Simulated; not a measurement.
# A workflow on C2H7N (dimethylamine)

Aim: a series of 22 runs (HF/STO-3G, UHF/STO-3G, HF/3-21G, UHF/3-21G, HF/6-31G*, UHF/6-31G*, B3LYP/6-31G*, UB3LYP/6-31G*, and more) of C2H7N. 

Program for the calculation: unnamed code.

**What is known from experiment.**

Dimethylamine, (CH₃)₂NH: gas-phase measurements

Q: What are the shape and polarity of the free molecule?
A: A reference work gives a C–N bond length of 1.455 Å and a C–N–C angle of 111.5° [4]. The compiled total dipole moment is 1.03 D [3].

Q: How high is the barrier to inversion at nitrogen?
A: Microwave spectroscopy gives 4.4 ± 1.1 kcal/mol [2]. The uncertainty is a quarter of the barrier, so the value tests a calculation only coarsely.

Q: What are the thermochemical values of the gas?
A: At 298.15 K the compiled enthalpy of formation from the elements is −4.41 kcal/mol, and the standard entropy is 65.24 cal/(mol K) [1].

Q: How strongly are the N–H hydrogen and an added proton bound?
A: The compiled N–H bond dissociation enthalpy is 382.8 ± 8.4 kJ/mol at 298 K [6]. This is an older value, and later work puts it about 13 kJ/mol higher. The compiled proton affinity, for protonation at nitrogen, is 922.6 kJ/mol [7]; it rests on an older scale, and the modern evaluated value is about 7 kJ/mol higher. Zero-point energy lowers both quantities relative to purely electronic energy differences, by roughly 30 to 40 kJ/mol.

Q: What is known of the dimer?
A: In photoionization of neutral clusters, the protonated monomer appears from the dimer at 8.1 eV [5]. This is an ion-yield threshold, not the ionization energy of the single molecule.

Sources

[1] a printed reference work, on physical properties and handling of methylamines
[2] a printed reference work, on pyramidal nitrogen inversion barriers and tunneling splittings
[3] a printed reference work, on electric dipole moments of carbon-containing molecules
[4] a printed reference work, on structures of covalent nitrogen compounds and metal amides
[5] a printed reference work, on photoionization of ammonia and alkylamine clusters
[6] a printed reference work, on bond dissociation energies of polyatomic molecules
[7] a printed reference work, on basicity and complexation of saturated heterocycles

The runs below aren't set against these values.

## (1) The system as given

C2H7N has 10 atoms, charge 0, and is taken as a singlet. SMILES: `CNC`. The shape is that of a PBE0-D4/def2-TZVP optimisation. The run starts from this shape.

Bond lengths: C1–N2 1.445 Å, N2–C3 1.445 Å, C1–H4 1.092 Å, C1–H5 1.094 Å, C1–H6 1.104 Å, N2–H7 1.011 Å, C3–H8 1.094 Å, C3–H9 1.092 Å, C3–H10 1.104 Å. Some angles: C1–N2–C3 112.8°, C1–N2–H7 109.8°, C3–N2–H7 109.8°, N2–C1–H4 110.0°, N2–C1–H5 109.4°, N2–C1–H6 114.0°, N2–C3–H8 109.4°, N2–C3–H9 110.0°, N2–C3–H10 114.0°, H4–C1–H5 107.5°.

## (2) A structure relaxation at HF/STO-3G (run 1)

run.yaml

```yaml
crystal:
  periodic: [false, false, false]
  atoms:
    - {symbol: C, position_ang: [-0.856700, 0.407300, -0.748800]}
    - {symbol: "N", position_ang: [-0.459900, -0.174400, 0.512500]}
    - {symbol: C, position_ang: [0.945800, -0.503900, 0.558500]}
    - {symbol: H, position_ang: [-1.910600, 0.690500, -0.714000]}
    - {symbol: H, position_ang: [-0.740700, -0.334800, -1.544500]}
    - {symbol: H, position_ang: [-0.268400, 1.295100, -1.038900]}
    - {symbol: H, position_ang: [-0.689100, 0.456900, 1.268600]}
    - {symbol: H, position_ang: [1.158300, -1.294800, -0.167100]}
    - {symbol: H, position_ang: [1.207400, -0.885700, 1.547500]}
    - {symbol: H, position_ang: [1.613700, 0.343700, 0.326200]}
basis:
  gaussian:
    orbitals: STO-3G
hamiltonian:
  xc: hf
relax:
  f_tol: 0.002
output:
  orbitals: {seedname: orbitals}
```

Run with:

```bash
$ dft run run.yaml --threads 1 --pin off --max-ram 3480MiB --events-out events.jsonl --progress --plain --runs-dir runs
```

The program printed:

```text
Warning: RAYON_NUM_THREADS=1 ignored (pool sized by the plan → 1); use --threads N
The last accepted step is kept in runs//last_step.txt (removed where the run ends without a failure and the disk answers)
[... 56 lines left out ...]
Total energy: -3608.56169234 eV, -132.6121962225 hartree
[... 10 lines left out ...]
Dipole moment:     0.148363     0.238928    -0.038026 e Å
```

It took 2.3 s on 1 thread of Arm Neoverse V2, shared host.

Steps, from the record of the run:

```
step  energy from the first frame kept (eV)  largest force (eV/Å)
   1                                 0.0000                1.8669
   2                                -0.0702                0.6805
   3                                -0.0846                0.1381
   4                                -0.0853                0.0396
   5                                -0.0854                0.0257
   6                                -0.0854                0.0113
   7                                -0.0854                0.0012
```

After the run. Bond lengths: C1–N2 1.485 Å, N2–C3 1.485 Å, C1–H4 1.089 Å, C1–H5 1.089 Å, C1–H6 1.093 Å, N2–H7 1.034 Å, C3–H8 1.089 Å, C3–H9 1.089 Å, C3–H10 1.093 Å. Some angles: C1–N2–C3 111.2°, C1–N2–H7 107.0°, C3–N2–H7 107.0°, N2–C1–H4 109.1°, N2–C1–H5 109.2°, N2–C1–H6 113.3°, N2–C3–H8 109.2°, N2–C3–H9 109.1°, N2–C3–H10 113.3°, H4–C1–H5 108.4°.

## (3) The harmonic vibrations at HF/STO-3G (run 2)

in.yaml

```yaml
basis:
  gaussian: {orbitals: STO-3G}
crystal:
  periodic: [false, false, false]
  atoms:
    - {symbol: C, position_ang: [-0.872558, 0.407445, -0.767525]}
    - {symbol: N, position_ang: [-0.485427, -0.196933, 0.532000]}
    - {symbol: C, position_ang: [0.963086, -0.520514, 0.563859]}
    - {symbol: H, position_ang: [-1.925438, 0.682212, -0.732396]}
    - {symbol: H, position_ang: [-0.735361, -0.326981, -1.559528]}
    - {symbol: H, position_ang: [-0.290115, 1.297177, -1.022220]}
    - {symbol: H, position_ang: [-0.652184, 0.517821, 1.260091]}
    - {symbol: H, position_ang: [1.174323, -1.292435, -0.174377]}
    - {symbol: H, position_ang: [1.219493, -0.907541, 1.548619]}
    - {symbol: H, position_ang: [1.603980, 0.339650, 0.351475]}
hamiltonian: {xc: hf}
phonons: {temperatures: {t_min: 298.15, t_max: 298.15, t_step: 1}}
```

Run with:

```bash
$ dft run in.yaml --threads 1 --pin off --max-ram 3480MiB --events-out events.jsonl --progress --plain --runs-dir runs
```

The program printed:

```text
Warning: RAYON_NUM_THREADS=1 ignored (pool sized by the plan → 1); use --threads N
[... 326 lines left out ...]
Total energy: -3608.56169250 eV, -132.6121962285 hartree
[... 10 lines left out ...]
Dipole moment:     0.148363     0.238928    -0.038026 e Å
Vibrations: 240.24 283.83 439.93 943.91 1101.42 1177.51 1254.88 1369.20 1384.11 1475.10 1720.64 1760.96 1775.61 1815.74 1821.22 1834.12 1835.04 3535.40 3535.55 3706.00 3706.14 3742.18 3743.45 3973.53 cm⁻¹, zero-point energy 2.986513 eV
```

Run time: 12 s. Hardware: 1 thread of Arm Neoverse V2, shared host.

Runs 3 to 17 aren't shown in full; the table further down has their settings and results.

## (4) Vibrational wavenumbers at PBE/def2-SVP (run 18)

in.yaml

```yaml
basis:
  gaussian:
    orbitals: def2-SVP
crystal:
  periodic: [false, false, false]
  atoms:
    - symbol: C
      position_ang: [-0.867119, 0.411423, -0.752162]
    - symbol: "N"
      position_ang: [-0.457121, -0.171833, 0.510470]
    - symbol: C
      position_ang: [0.952173, -0.508255, 0.567363]
    - symbol: H
      position_ang: [-1.939868, 0.690748, -0.714797]
    - symbol: H
      position_ang: [-0.752418, -0.335473, -1.567988]
    - symbol: H
      position_ang: [-0.286638, 1.321568, -1.066759]
    - symbol: H
      position_ang: [-0.693144, 0.465035, 1.279769]
    - symbol: H
      position_ang: [1.178512, -1.311586, -0.167493]
    - symbol: H
      position_ang: [1.211767, -0.902450, 1.571071]
    - symbol: H
      position_ang: [1.653654, 0.340722, 0.340526]
magnetization:
  spin_polarized: false
  initial_magnetization: 0
hamiltonian:
  xc: pbe
phonons:
  temperatures: {t_min: 298.15, t_max: 298.15, t_step: 1}
```

Run with:

```bash
$ dft run in.yaml --threads 1 --pin off --max-ram 3480MiB --events-out events.jsonl --progress --plain --runs-dir runs
```

The program printed:

```text
Warning: RAYON_NUM_THREADS=1 ignored (pool sized by the plan → 1); use --threads N
[... 32 lines left out ...]
894 factors; their error is unknown
[... 30 lines left out ...]
894 factors; their error is unknown
[... 30 lines left out ...]
894 factors; their error is unknown
[... 31 lines left out ...]
894 factors; their error is unknown
[... 25 lines left out ...]
894 factors; their error is unknown
[... 4 lines left out ...]
894 factors; their error is unknown
[... 4 lines left out ...]
894 factors; their error is unknown
[... 4 lines left out ...]
894 factors; their error is unknown
[... 4 lines left out ...]
894 factors; their error is unknown
[... 5 lines left out ...]
894 factors; their error is unknown
[... 14 lines left out ...]
Dipole moment:     0.053651     0.163539     0.040011 e Å
Vibrations: 245.61 265.17 371.09 739.86 947.10 999.76 1067.68 1139.28 1182.89 1217.54 1376.25 1396.49 1398.00 1412.63 1422.51 1446.42 1455.54 2831.11 2839.88 2981.22 2983.32 3047.03 3047.15 3448.19 cm⁻¹, zero-point energy 2.433917 eV
```

Run time: 32 s. Hardware: 1 thread of Arm Neoverse V2, shared host; peak memory 0.1 GiB.

Runs 19 to 21 aren't shown in full; the table further down has their settings and results.

## (5) The doublet cation: a structure relaxation at UMP2/6-31G(d) (Cartesian functions) (run 22)

in.yaml

```yaml
crystal:
  periodic: [false, false, false]
  atoms:
    - {symbol: C, position_ang: [-0.858008, 0.407625, -0.752972]}
    - {symbol: N, position_ang: [-0.472955, -0.188535, 0.520660]}
    - {symbol: C, position_ang: [0.949560, -0.506128, 0.558049]}
    - {symbol: H, position_ang: [-1.913044, 0.690240, -0.718339]}
    - {symbol: H, position_ang: [-0.734329, -0.337695, -1.544075]}
    - {symbol: H, position_ang: [-0.265182, 1.295586, -1.031688]}
    - {symbol: H, position_ang: [-0.680603, 0.472114, 1.267414]}
    - {symbol: H, position_ang: [1.155563, -1.293065, -0.173343]}
    - {symbol: H, position_ang: [1.211076, -0.889047, 1.547573]}
    - {symbol: H, position_ang: [1.607724, 0.348804, 0.326720]}
basis:
  gaussian: {orbitals: "6-31G*"}
total_charge: 1
magnetization: {spin_polarized: true, initial_magnetization: 1}
correlation: {method: mp2}
relax: {}
```

Run with:

```bash
$ dft run in.yaml --threads 1 --pin off --max-ram 3480MiB --events-out events.jsonl --progress --plain --runs-dir runs
```

The program printed:

```text
Warning: RAYON_NUM_THREADS=1 ignored (pool sized by the plan → 1); use --threads N
The last accepted step is kept in runs//last_step.txt (removed where the run ends without a failure and the disk answers)
[... 45 lines left out ...]
3 core orbitals not correlated: weight in the atoms' cores, before any rotation towards them, 1.000 or more for the frozen orbitals, at most 0.000 for the correlated occupied ones
[... 39 lines left out ...]
Dipole moment:    -0.062201     0.138848     0.182533 e Å
Checks for a lower state left out: cluster_reference
```

Wall time 9.9 s (1 thread of Arm Neoverse V2, shared host); peak memory 0.14 GiB.

The path in brief:

```
step  energy from the first frame kept (eV)  largest force (eV/Å)
   1                                 0.0000                4.8429
   2                                -0.6427                1.3537
   3                                -0.7417                0.7356
   4                                -0.7461                0.7308
   5                                -0.7672                0.1865
   6                                -0.7691                0.1266
   7                                -0.7710                0.0067
```

After the run. Bond lengths: C1–N2 1.442 Å, N2–C3 1.442 Å, C1–H4 1.092 Å, C1–H5 1.088 Å, C1–H6 1.101 Å, N2–H7 1.025 Å, C3–H8 1.088 Å, C3–H9 1.092 Å, C3–H10 1.101 Å. Some angles: C1–N2–C3 125.0°, C1–N2–H7 117.3°, C3–N2–H7 117.3°, N2–C1–H4 109.2°, N2–C1–H5 109.9°, N2–C1–H6 107.8°, N2–C3–H8 109.9°, N2–C3–H9 109.2°, N2–C3–H10 107.8°, H4–C1–H5 111.8°.

## (6) All runs side by side

```
run                                level         task  walk f tol  partner  energy (Eh)  dipole moment (D)  wall time
  1                            HF/STO-3G     optimise       0.002     base  -132.612196               1.36      2.3 s
  2                            HF/STO-3G  frequencies           –     base  -132.612196               1.36       12 s
  3                           UHF/STO-3G       energy           –   cation  -132.386671                  –      0.1 s
  4                           UHF/STO-3G     optimise           –   cation  -132.421532                  –      7.2 s
  5                             HF/3-21G     optimise       0.002     base  -133.494829               1.15        2 s
  6                             HF/3-21G  frequencies           –     base  -133.494829               1.15      6.6 s
  7                            UHF/3-21G       energy           –   cation  -133.231120                  –     0.18 s
  8                            UHF/3-21G     optimise           –   cation  -133.251323                  –      5.4 s
  9      HF/6-31G* (Cartesian functions)     optimise       0.002     base  -134.238849               1.14      4.2 s
 10      HF/6-31G* (Cartesian functions)  frequencies           –     base  -134.238849               1.14       16 s
 11     UHF/6-31G* (Cartesian functions)       energy           –   cation  -133.959553                  –     0.38 s
 12     UHF/6-31G* (Cartesian functions)     optimise           –   cation  -133.985387                  –      6.3 s
 13   B3LYP/6-31G* (Cartesian functions)     optimise       0.002     base  -135.162857               1.03       12 s
 14   B3LYP/6-31G* (Cartesian functions)  frequencies           –     base  -135.162857               1.03       35 s
 15  UB3LYP/6-31G* (Cartesian functions)       energy           –   cation  -134.842666                  –      2.1 s
 16  UB3LYP/6-31G* (Cartesian functions)     optimise           –   cation  -134.869118                  –       32 s
 17                         PBE/def2-SVP     optimise       0.002     base  -134.873460               0.85       11 s
 18                         PBE/def2-SVP  frequencies           –     base  -134.873460               0.85       32 s
 19     MP2/6-31G* (Cartesian functions)     optimise       0.002     base  -134.665295               1.16      5.4 s
 20     MP2/6-31G* (Cartesian functions)  frequencies           –     base  -134.665295               1.16       27 s
 21    UMP2/6-31G* (Cartesian functions)       energy           –   cation  -134.345617                  –     0.42 s
 22    UMP2/6-31G* (Cartesian functions)     optimise           –   cation  -134.373954                  –      9.9 s
```

## (7) Outcome

```
                                                                             quantity          value
                                      doublet cation, run 22: total energy at the end  -134.37395 Eh
                  doublet cation, run 22: correlation energy (3 core orbitals frozen)     -389.7 mEh
                            doublet cation, run 22: ⟨S²⟩ of the reference determinant          0.765
                        vertical ionisation energy (to the doublet cation), HF/STO-3G       6.137 eV
                        vertical ionisation energy (to the doublet cation), HF/6-31G*       7.600 eV
                       vertical ionisation energy (to the doublet cation), MP2/6-31G*       8.699 eV
   adiabatic ionisation energy (to the doublet cation, no zero-point term), HF/STO-3G       5.188 eV
    adiabatic ionisation energy (to the doublet cation, no zero-point term), HF/3-21G       6.626 eV
   adiabatic ionisation energy (to the doublet cation, no zero-point term), HF/6-31G*       6.897 eV
adiabatic ionisation energy (to the doublet cation, no zero-point term), B3LYP/6-31G*       7.993 eV
  adiabatic ionisation energy (to the doublet cation, no zero-point term), MP2/6-31G*       7.928 eV
```

At HF/STO-3G: removing an electron at fixed nuclei costs 6.14 eV (592 kJ/mol). In a minimal basis such a difference can be off by several eV, whatever the method. At HF/6-31G*: removing an electron at fixed nuclei costs 7.60 eV (175 kcal/mol). At MP2/6-31G*: removing an electron at fixed nuclei costs 8.70 eV (201 kcal/mol). At HF/STO-3G: the adiabatic ionisation energy (to the doublet cation, no zero-point term) is 5.19 eV (501 kJ/mol). At HF/3-21G: the adiabatic ionisation energy (to the doublet cation, no zero-point term) is 6.63 eV (153 kcal/mol). Totals of different functionals can't be ranked against each other. In runs 1, 2, 3, 4 the basis is minimal, so the values are rough. All runs together took 3.8 min, the longest 35 s.
